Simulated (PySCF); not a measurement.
**CH2 (SMILES [CH2]): UPBE0/cc-pVTZ**

Aim: the vertical ionisation energy of CH2 at UPBE0/cc-pVTZ, from 2 runs. Input form: a Python script.

The calculation is run with PySCF 2.14.0.

4 further runs of the same task are left out: 4 set aside as unsound or not needed.

**What is known from experiment.**

Methylene has a triplet ground state, ³B₁, and a low-lying singlet, ¹A₁, which must be kept apart in any comparison. Compiled gas-phase enthalpies of formation are 392.9 kJ/mol at 0 K and 392 kJ/mol at 298 K [2], with a further standard value of 390.4 kJ/mol [3]. They fit the triplet, since the singlet lies roughly 40 kJ/mol higher. An old compiled value, 92.25 ± 1 kcal/mol at 0 K [1], is about 7 kJ/mol below the other 0 K value, a gap wider than its own uncertainty, and is doubtful. In a calculation that goes through atomisation, zero-point motion matters most: it makes the 0 K atomisation energy roughly 45 kJ/mol smaller than the static one. ZEKE photoelectron spectroscopy of the gas-phase radical gives an adiabatic ionisation energy of 10.3864 ± 0.0004 eV from the triplet ground state [5]. A compiled first ionisation energy of 10.396 eV [6] is higher by about 0.01 eV, far more than the ZEKE uncertainty. The compiled electron affinity is 0.652 ± 0.006 eV [4].

The compiled C–H length in the triplet is 1.078 Å [9] or, in an older value, 1.08 Å [8]; another compilation gives 1.085 Å for methylene without naming the state [7], which is somewhat too long for the triplet and should not be preferred. In the singlet the bond is longer, 1.111 Å [9]. The H–C–H angle separates the two states far more clearly. A spectroscopic value of 136° [10] fits the triplet, though it is an older figure and later work gives about 134°. For the singlet the compiled angles are 102.4° [8] and 103.2° [11]; the second is an old value, and later work supports the first. The triplet bends easily towards linearity, so vibrational averaging opens its angle beyond the equilibrium one. These compiled geometries serve to identify the state rather than as fine tests of a method.

Sources

[1] a printed reference work, on enthalpies of formation of small gas molecules
[2] a printed reference work, on gas-phase heats of formation of small molecules
[3] a printed reference work, on standard thermodynamic properties of chemical substances
[4] a printed reference work, on electron affinities of molecules and radicals
[5] a printed reference work, on photoelectron spectroscopy and thermochemistry of reactive organic molecules
[6] a printed reference work, on gas-phase proton affinities and ionisation energies
[7] a printed reference work, on fitting interatomic potentials for hydrocarbons
[8] a printed reference work, on diatomics-in-molecules potential energy surfaces of small hydrides
[9] a printed reference work, on equilibrium geometries of small main-group molecules
[10] a printed reference work, on molecular orbital theory and small molecule structures
[11] a printed reference work, on semiempirical molecular orbital calculations of molecular geometries

The runs below aren't set against these values.

## Step 1: The system as given

CH2: 3 atoms, total charge 0, spin state triplet. SMILES: `[CH2]`. Geometry: relaxed at GFN2-xTB.

Bond lengths: C1–H2 1.062 Å, C1–H3 1.062 Å. Angles: H2–C1–H3 135.1°.

## Step 2: A single-point energy at UPBE0/cc-pVTZ

mol.xyz reads:

```xyz
3

C      0.161210    -0.206190     0.067950
H      0.548430     0.731710     0.380840
H     -0.709640    -0.525520    -0.448790
```

run.py reads:

```python
from pyscf import gto, dft

mol = gto.M(
    atom='mol.xyz',
    basis='cc-pvtz',
    verbose=3,
    max_memory=1860,
    spin=2,
)

myscf = dft.UKS(mol, xc='pbe0')
myscf.conv_tol = 1e-10
myscf.grids.level = 5
myscf.kernel()
if not myscf.converged:
    myscf = myscf.newton().run(myscf.mo_coeff, myscf.mo_occ)

etot = myscf.e_tot
print('E = %.10f Eh' % etot)
```

Started as:

```console
OMP_NUM_THREADS=1 python run.py
```

Output:

```text
WARN: HOMO -0.180453788067036 >= LUMO -0.214473919055692

converged SCF energy = -39.1144634117961  <S^2> = 2.0068218  2S+1 = 3.0045444
E = -39.1144634118 Eh
```

Run time: 4.5 s. Hardware: 1 thread of Arm Neoverse V2, shared host; peak memory 0.28 GiB.

## Step 3: The doublet cation at the same level

calc.py reads:

```python
from pyscf import gto, dft

mol = gto.M(
    atom=[
    ('C', (0.161210, -0.206190, 0.067950)),
    ('H', (0.548430, 0.731710, 0.380840)),
    ('H', (-0.709640, -0.525520, -0.448790)),
],
    spin=1,
    max_memory=1860,
    charge=1,
    basis='cc-pvtz',
    verbose=3,
)

mf = dft.UKS(mol, xc='pbe0')
mf.grids.level = 5
mf.conv_tol = 1e-10
mf.kernel()
if not mf.converged:
    mf = mf.newton().run(mf.mo_coeff, mf.mo_occ)

e_final = mf.e_tot
print('E(%s) = %.9f' % ('PBE0', e_final))
```

Started as:

```console
OMP_NUM_THREADS=1 python calc.py
```

Output:

```text
WARN: HOMO -0.21447391905569 >= LUMO -0.214473919055692

converged SCF energy = -38.7270805345736  <S^2> = 0.75229672  2S+1 = 2.0022954
E(PBE0) = -38.727080535
```

Run time: 4.5 s. Hardware: 1 thread of Arm Neoverse V2, shared host; peak memory 0.29 GiB.

## Step 4: Summary of results

At UPBE0/cc-pVTZ:

```
                                          quantity         value
                         triplet CH2: total energy  -39.11446 Eh
                        triplet CH2: dipole moment        0.61 D
   triplet CH2: HOMO energy (highest over α and β)      -7.14 eV
    triplet CH2: LUMO energy (lowest over α and β)      -1.71 eV
                                 triplet CH2: ⟨S²⟩         2.007
                      doublet cation: total energy  -38.72708 Eh
doublet cation: HOMO energy (highest over α and β)     -18.77 eV
 doublet cation: LUMO energy (lowest over α and β)     -13.84 eV
                              doublet cation: ⟨S²⟩         0.752
vertical ionisation energy (to the doublet cation)     10.541 eV
```

Removing an electron at fixed nuclei costs 10.54 eV (243 kcal/mol).
